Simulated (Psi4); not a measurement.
**GeH3Cl (chlorogermane): M06-2X/def2-TZVP**

Aim: the energy change on altering one bond length of GeH3Cl (chlorogermane) at M06-2X/def2-TZVP, from 2 runs. 

The results are computed with Psi4 1.11.

**Experimental background.**

The values here refer to the free GeH₃Cl molecule, a symmetric top of C₃ᵥ symmetry, and all are compiled values from reference works. The Ge–Cl bond length is 2.150 Å, from infrared and microwave spectroscopy of the gas [3]. The total electric dipole moment in the gas phase is 2.13 ± 0.02 D [2].

Vibrational spectroscopy of the gas gives all six fundamentals, three of species a₁ and three doubly degenerate ones of species e. The Ge–H stretches lie at 2121 cm⁻¹ (ν₁, a₁) and 2129.1 cm⁻¹ (ν₄, e) [1]. The GeH₃ deformations follow at 848 cm⁻¹ (ν₂, a₁) and 874.7 cm⁻¹ (ν₅, e), and the GeH₃ rock at 603.9 cm⁻¹ (ν₆, e) [1]. The lowest fundamental, mainly the Ge–Cl stretch, is at 423 cm⁻¹ (ν₃, a₁) [1]. The two Ge–H stretches are thus only about 8 cm⁻¹ apart, with the degenerate one higher, while the two deformations differ by about 27 cm⁻¹ in the same order.

These are observed fundamentals, and anharmonicity places the two Ge–H stretches some tens of cm⁻¹ below the corresponding harmonic frequencies, with much smaller effects expected for the Ge–Cl stretch. The compiled values suit a general check of a calculation better than a fine test.

Sources

[1] a printed reference work, on vibrational frequencies of small polyatomic molecules
[2] a printed reference work, on gas-phase electric dipole moments of inorganic molecules
[3] a printed reference work, on gas-phase molecular structures, bond lengths and angles

The runs below aren't set against these values.

## 1. The structure to begin with

The species is GeH3Cl (5 atoms), meant as a singlet with charge 0. SMILES: `[Cl][GeH3]`. The shape is that of a PBE0-D4/def2-TZVP optimisation.

Bond lengths: Cl1–Ge2 2.155 Å, Ge2–H3 1.532 Å, Ge2–H4 1.532 Å, Ge2–H5 1.532 Å. Angles: Cl1–Ge2–H3 107.1°, Cl1–Ge2–H4 107.1°, Cl1–Ge2–H5 107.1°, H3–Ge2–H4 111.7°, H3–Ge2–H5 111.7°, H4–Ge2–H5 111.7°.

## 2. Energy and forces at M06-2X/def2-TZVP

Input file clgeh3.xyz:

```xyz
5
ClGeH3
Cl    -1.875800    -0.025100     0.641300
Ge     0.161800    -0.013900    -0.060600
H      0.160400     0.656200    -1.438100
H      0.619000    -1.473700    -0.140600
H      0.984500     0.782900     0.956700
```

Input file clgeh3_ase.py:

```python
import numpy as np
from ase.calculators.psi4 import Psi4
from ase.io import read

mol = read('clgeh3.xyz')
calc = Psi4(atoms=mol, method='m06-2x', basis='def2-TZVP', memory='1600MB', num_threads=1, charge=0, multiplicity=1, label='psi4-calc')
calc.psi4.set_options({'puream': True, 'e_convergence': 1e-09, 'd_convergence': 1e-08, 'scf_type': 'pk', 'dft_radial_points': 99, 'dft_spherical_points': 590})
mol.calc = calc

forces = mol.get_forces()
print(f'energy: {mol.get_potential_energy():.6f} eV')
print('forces / eV A^-1')
print(np.round(forces, 5))
```

Launch:

```sh
$ python clgeh3_ase.py
```

psi4-calc.dat:

```text
[...]
  Running in c1 symmetry.
[...]
  Nuclear repulsion =  176.393821920947829
[...]
  Multiplicity = 1
[...]
  Nalpha       = 26
  Nbeta        = 26
[...]
    Number of basis functions: 103
[...]
   @RKS iter   1: -2537.53865186694975   -2.05741e+00   2.89878e-02 ADIIS/DIIS
[...]
   @RKS iter  11: -2539.03133724005511   -4.54747e-13   4.73368e-09 DIIS
[...]
    Orbital Energies [Eh]
    ---------------------
    Doubly Occupied:
       1A   -401.051179     2A   -102.624981     3A    -50.561273
       4A    -45.085691     5A    -45.084507     6A    -45.084507
       7A     -9.788997     8A     -7.509676     9A     -7.506372
      10A     -7.506372    11A     -6.530111    12A     -4.696053
      13A     -4.692019    14A     -4.692018    15A     -1.434571
      16A     -1.431804    17A     -1.431803    18A     -1.427519
      19A     -1.427518    20A     -0.907232    21A     -0.630481
      22A     -0.438846    23A     -0.438835    24A     -0.434486
      25A     -0.370771    26A     -0.370766
[...]
  @RKS Final Energy: -2539.03133724005511
   => Energetics <=
    Nuclear Repulsion Energy =            176.3938219209478291
    One-Electron Energy =               -3883.9631648283966570
    Two-Electron Energy =                1219.7323250785761957
    DFT Exchange-Correlation Energy =     -51.1943194111821072
    Empirical Dispersion Energy =           0.0000000000000000
    VV10 Nonlocal Energy =                  0.0000000000000000
    Total Energy =                      -2539.0313372400551089
[...]
 Multipole Moments:
 ------------------------------------------------------------------------------------
     Multipole            Electronic (a.u.)      Nuclear  (a.u.)        Total (a.u.)
 ------------------------------------------------------------------------------------
 L = 1.  Multiply by 2.5417464519 to convert [e a0] to [Debye]
 Dipole X            :          2.3768202           -1.6106042            0.7662160
 Dipole Y            :          0.0129456           -0.0087801            0.0041655
 Dipole Z            :         -0.8190598            0.5550220           -0.2640378
 Magnitude           :                                                    0.8104445
[...]
  -Total Gradient:
     Atom            X                  Y                   Z
    ------   -----------------  -----------------  -----------------
       1        0.003733510030     0.000021426560    -0.001282905703
       2       -0.001915464672    -0.000030007905     0.000645386401
       3       -0.000058799774    -0.000900847288     0.001861649801
       4       -0.000674740955     0.001963328561     0.000129865382
       5       -0.001153209140    -0.001064949356    -0.001339900039
[...]
```

Standard output:

```text
energy: -69090.561846 eV
forces / eV A^-1
[[-0.19198 -0.0011   0.06597]
 [ 0.0985   0.00154 -0.03319]
 [ 0.00302  0.04632 -0.09573]
 [ 0.0347  -0.10096 -0.00668]
 [ 0.0593   0.05476  0.0689 ]]
```

Wall time 24 s (1 thread of Intel Xeon Gold 6455B (Sapphire Rapids), shared host); peak memory 0.8 GiB.

## 3. The distorted shape at the same level

Input file run_ase.py:

```python
import numpy as np
from ase.calculators.psi4 import Psi4
from ase import Atoms

atoms = Atoms(['Cl', 'Ge', 'H', 'H', 'H'], positions=[
    [-2.863033, -0.981253, -0.579451],
    [-0.825433, -0.970053, -1.281351],
    [-0.826833, -0.299953, -2.658851],
    [-0.368233, -2.429853, -1.361351],
    [0.984500, 0.782900, 0.956700],
])
calc = Psi4(atoms=atoms, method='m06-2x', basis='def2-TZVP', memory='1600MB', num_threads=1, charge=0, multiplicity=1, label='calc', reference='rks')
calc.psi4.set_options({'puream': True, 'e_convergence': 1e-09, 'd_convergence': 1e-08, 'scf_type': 'pk', 'dft_radial_points': 99, 'dft_spherical_points': 590})
atoms.calc = calc

forces = atoms.get_forces()
print(f'energy: {atoms.get_potential_energy():.6f} eV')
print('forces / eV A^-1')
print(np.round(forces, 5))
```

Launch:

```sh
$ python run_ase.py
```

calc.dat:

```text
[...]
  Running in c1 symmetry.
[...]
  Nuclear repulsion =  169.187762818737468
[...]
  Multiplicity = 1
[...]
  Nalpha       = 26
  Nbeta        = 26
[...]
    Number of basis functions: 103
[...]
   @RKS iter   1: -2536.92871569624594   -1.77065e+00   2.98446e-02 DIIS/ADIIS
[...]
   @RKS iter  15: -2538.86042187384646   -1.09139e-11   2.23842e-09 DIIS
[...]
    Orbital Energies [Eh]
    ---------------------
    Doubly Occupied:
       1A   -401.095216     2A   -102.653014     3A    -50.603508
       4A    -45.128251     5A    -45.127199     6A    -45.126210
       7A     -9.816370     8A     -7.537017     9A     -7.533876
      10A     -7.533455    11A     -6.570869    12A     -4.736413
      13A     -4.733902    14A     -4.730714    15A     -1.474332
      16A     -1.473126    17A     -1.469683    18A     -1.468738
      19A     -1.466867    20A     -0.930745    21A     -0.633802
      22A     -0.463155    23A     -0.457863    24A     -0.416140
      25A     -0.393857    26A     -0.271523
[...]
  @RKS Final Energy: -2538.86042187384646
   => Energetics <=
    Nuclear Repulsion Energy =            169.1877628187374683
    One-Electron Energy =               -3867.8990759811695170
    Two-Electron Energy =                1210.9666000036695550
    DFT Exchange-Correlation Energy =     -51.1157087150844305
    Empirical Dispersion Energy =           0.0000000000000000
    VV10 Nonlocal Energy =                  0.0000000000000000
    Total Energy =                      -2538.8604218738469172
[...]
 Multipole Moments:
 ------------------------------------------------------------------------------------
     Multipole            Electronic (a.u.)      Nuclear  (a.u.)        Total (a.u.)
 ------------------------------------------------------------------------------------
 L = 1.  Multiply by 2.5417464519 to convert [e a0] to [Debye]
 Dipole X            :          0.6777768           -0.6186282            0.0591486
 Dipole Y            :         -1.4874119            0.9519667           -0.5354452
 Dipole Z            :         -2.6815932            1.7816380           -0.8999552
 Magnitude           :                                                    1.0488658
[...]
  -Total Gradient:
     Atom            X                  Y                   Z
    ------   -----------------  -----------------  -----------------
       1       -0.004403277323    -0.001263798089    -0.000516221102
       2       -0.005622597893    -0.011798696074    -0.017368972428
       3       -0.002554820920    -0.006088791843     0.000603091259
       4       -0.004353305032     0.002254576205    -0.004471929248
       5        0.016898597961     0.016944465504     0.021844940510
[...]
```

Standard output:

```text
energy: -69085.911002 eV
forces / eV A^-1
[[ 0.22643  0.06499  0.02655]
 [ 0.28913  0.60671  0.89315]
 [ 0.13137  0.3131  -0.03101]
 [ 0.22386 -0.11593  0.22996]
 [-0.86896 -0.87132 -1.12331]]
```

Run time: 28 s. Hardware: 1 thread of Intel Xeon Gold 6455B (Sapphire Rapids), shared host; peak memory 0.77 GiB.

## 4. Summary of results

Level: M06-2X/def2-TZVP.

| quantity | value |
| --- | --- |
| first shape: total energy | -2539.03134 Eh |
| first shape: dipole moment | 2.06 D |
| first shape: HOMO energy | -10.09 eV |
| first shape: LUMO energy | 0.68 eV |
| first shape: HOMO–LUMO gap | 10.77 eV |
| first shape: largest force on an atom | 0.203 eV/Å |
| distorted shape: total energy | -2538.86042 Eh |
| distorted shape: dipole moment | 2.67 D |
| distorted shape: HOMO energy | -7.39 eV |
| distorted shape: LUMO energy | -3.51 eV |
| distorted shape: HOMO–LUMO gap | 3.88 eV |
| distorted shape: largest force on an atom | 1.666 eV/Å |
| energy change with the Ge2–H5 bond stretched from 1.532 to 3.370 Å | 4.651 eV |

**Reading.** One bond (distorted shape) is far stretched, which a spin-restricted single reference describes badly; a broken-symmetry solution may lie lower. With the Ge2–H5 bond stretched from 1.532 to 3.370 Å the energy rises by 4.65 eV (449 kJ/mol). The first shape isn't relaxed at this level, so the change isn't measured from a minimum. A restricted reference can't describe the breaking bond well at this length.
